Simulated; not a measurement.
# Cl₂ (SMILES ClCl): one structure at several levels

A test off equilibrium: a structure displaced at random from a GFN2-xTB minimum is computed at several levels, and each is set against CCSD(T).

Computed with an electronic-structure code, Gaussian basis. Level: single points in def2-TZVPP.

Cores are frozen in the correlated methods.

## 1. The system as given

SMILES `ClCl`, 2 atoms, charge 0, spin multiplicity 1.

Atoms are counted from 1 here; the program's logs count them from 0.

Bond lengths: Cl1–Cl2 1.991 Å.

Geometry (Å):

```xyz
2
Cl2
Cl    0.85920   -0.19010    0.43170
Cl   -0.82480    0.34380   -0.48570
```

## 2. CCSD(T)/def2-TZVPP

run/in.yaml reads:

```yaml
crystal:
  periodic: [false, false, false]
  atoms:
    - {symbol: Cl, position_ang: [0.859200, -0.190100, 0.431700]}
    - {symbol: Cl, position_ang: [-0.824800, 0.343800, -0.485700]}
basis:
  gaussian: {orbitals: def2-TZVPP}
correlation: {method: ccsd_t}
output: {forces: true}
```

No record of the launch command was kept for these runs.

## 3. PBE0-D4/def2-TZVPP

run/in.yaml: that of step 2 with these lines changed.

```diff
@@ -7,3 +7,3 @@
   gaussian: {orbitals: def2-TZVPP}
-correlation: {method: ccsd_t}
-output: {forces: true}
+hamiltonian: {xc: pbe0, dispersion: d4}
+output: {forces: true, orbitals: {seedname: orbitals}}
```

## 4. wB97M-V/def2-TZVPP

run/in.yaml: that of step 3 with these lines changed.

```diff
@@ -7,3 +7,3 @@
   gaussian: {orbitals: def2-TZVPP}
-hamiltonian: {xc: pbe0, dispersion: d4}
-output: {forces: true, orbitals: {seedname: orbitals}}
+hamiltonian: {xc: {name: wB97M-V}}
+output: {forces: true}
```

## 5. r2SCAN-D4/def2-TZVPP

run/in.yaml: that of step 4 with these lines changed.

```diff
@@ -7,3 +7,3 @@
   gaussian: {orbitals: def2-TZVPP}
-hamiltonian: {xc: {name: wB97M-V}}
+hamiltonian: {xc: r2scan, dispersion: d4}
 output: {forces: true}
```

## 6. PBE-D4/def2-TZVPP

run/in.yaml: that of step 5 with these lines changed.

```diff
@@ -7,3 +7,3 @@
   gaussian: {orbitals: def2-TZVPP}
-hamiltonian: {xc: r2scan, dispersion: d4}
+hamiltonian: {xc: pbe, dispersion: d4}
 output: {forces: true}
```

## 7. wB97X-V/def2-TZVPP

run/in.yaml: that of step 6 with these lines changed.

```diff
@@ -7,3 +7,3 @@
   gaussian: {orbitals: def2-TZVPP}
-hamiltonian: {xc: pbe, dispersion: d4}
+hamiltonian: {xc: {name: wB97X-V}}
 output: {forces: true}
```

## 8. SPW92/def2-TZVPP

run/in.yaml: that of step 7 with these lines changed.

```diff
@@ -7,3 +7,3 @@
   gaussian: {orbitals: def2-TZVPP}
-hamiltonian: {xc: {name: wB97X-V}}
+hamiltonian: {xc: lda}
 output: {forces: true}
```

(Steps that only read results are left out.)

Q: Predict the outcome of this session. Wanted: energy less free atoms, CCSD(T)/def2-TZVPP; RMS force component; RMS force error; HOMO and LUMO, PBE0-D4; T1 diagnostic.

**Answer**, as computed:

```
                                  quantity                                                                                         value
energy less free atoms, CCSD(T)/def2-TZVPP                                                                                     -2.295 eV
                       RMS force component                                                          0.003 to 0.211 eV/Å over the methods
                           RMS force error  PBE0-D4 0.313, wB97M-V 0.208, r2SCAN-D4 0.146, PBE-D4 0.015, wB97X-V 0.336, SPW92 0.297 eV/Å
                    HOMO and LUMO, PBE0-D4                                                                            -8.67 and -3.07 eV
                             T1 diagnostic                                                                                         0.008
```

What this shows: Against CCSD(T) the functionals' energies less atoms differ by -1.305 to -0.234 eV, PBE-D4 by -0.574 eV. The reference is not at the basis limit: in triple zeta CCSD(T) underbinds, which counts against methods that bind more; the gaps are no ranking. On forces the order runs from PBE-D4 to wB97X-V. Frozen-core CCSD(T) forces in triple zeta carry basis errors of their own, and this is one geometry, so small gaps rank nothing.

**Sources of the measured values.**

Molecular chlorine, $\mathrm{Cl_2}$: measured properties

Chlorine is a diatomic gas under ordinary conditions. The values below are compiled ones from reference works and describe the gaseous molecule.

Spectroscopy gives an equilibrium bond length of $0.1989\ \mathrm{nm}$ [7]. Another compilation has $1.99\ \text{Å}$ [2], and an old value from band spectra is $1.98\ \text{Å}$ [8]. The harmonic constant of the stretching vibration is listed as $559.7\ \mathrm{cm^{-1}}$ [2]. An older spectroscopic value of $564.9\ \mathrm{cm^{-1}}$ [7] is doubtful, since it lies above the usual harmonic constant of about $560\ \mathrm{cm^{-1}}$, and the observed fundamental is lower still.

The spectroscopic dissociation energy $D_0$ is $2.481\ \mathrm{eV}$ [7]. The bond dissociation energy at $298\ \mathrm{K}$, from thermochemical data, is $58.2\ \mathrm{kcal/mol}$ [5], or about $2.5\ \mathrm{eV}$; the same figure is also tabulated simply as the bond energy [6]. The value at $298\ \mathrm{K}$ is expected to exceed $D_0$ by about $0.04\ \mathrm{eV}$, because it includes the thermal enthalpy of the atoms and the molecule. A static calculation without spin-orbit coupling should give a well deeper than $D_0$ by roughly $0.1\ \mathrm{eV}$, about one third of it from zero-point energy and the rest from the spin-orbit lowering of the two free atoms.

The first ionization energy is given as $11.48 \pm 0.01\ \mathrm{eV}$ [1] and as $11.50\ \mathrm{eV}$ [2]. For the electron affinity there are two older values, $2.44\ \mathrm{eV}$ [13] and $2.5\ \mathrm{eV}$ [12]. Both are close to the accepted adiabatic affinity of about $2.4\ \mathrm{eV}$; the vertical affinity is much smaller, as the bond lengthens considerably in the anion.

The mean polarizability volume is $4.50\ \text{Å}^3$ from molar refraction [11]. Other compiled values are $4.6 \times 10^{-30}\ \mathrm{m^3}$ [10] and an older $46.1 \times 10^{-25}\ \mathrm{cm^3}$ [9], which agree with each other at about $4.6\ \text{Å}^3$.

The molar heat capacity of the gas at constant pressure is $34.13\ \mathrm{J\,K^{-1}\,mol^{-1}}$ at $288.15\ \mathrm{K}$ and $1\ \mathrm{atm}$ [4]. At constant volume it is $6.01\ \mathrm{cal\,K^{-1}\,mol^{-1}}$ at room temperature [3], slightly below the usual value of roughly $6.1$ in the same unit.

Sources

[1] a printed reference work, on ionization potentials of molecular species
[2] a printed reference work, on atomic polarizabilities and spectroscopic constants of diatomic molecules
[3] a printed reference work, on kinetic theory and specific heats of gases
[4] a printed reference work, on heat capacities of gases and energy equipartition
[5] a printed reference work, on bond dissociation energies of gaseous molecules
[6] a printed reference work, on lone pairs, electronegativity and diatomic bond energies
[7] a printed reference work, on molecular spectroscopy data for small molecules
[8] a printed reference work, on interatomic potentials and constants of diatomic molecules
[9] a printed reference work, on high-pressure gas chromatography with supercritical mobile phases
[10] a printed reference work, on induced dipole interactions and molecular polarizabilities
[11] a printed reference work, on dipole moments and polarizabilities of small molecules
[12] a printed reference work, on ionization and excitation processes in gas plasmas
[13] a printed reference work, on molecular dipole moments, polarizabilities and electron affinities

Timing: 7 timed runs behind this (inputs of 2 atoms) took 0.25 to 2.4 s of wall time each (median 0.8 s), on 4 threads (processor not recorded). For example: PBE-D4/def2-TZVPP, 0.35 s; PBE0-D4/def2-TZVPP, 0.4 s; r2SCAN-D4/def2-TZVPP, 0.8 s; wB97X-V/def2-TZVPP, 0.9 s; wB97M-V/def2-TZVPP, 1 s; CCSD(T)/def2-TZVPP, 2.4 s. The times give a sense of scale, and aren't a controlled comparison. The program was a development build.
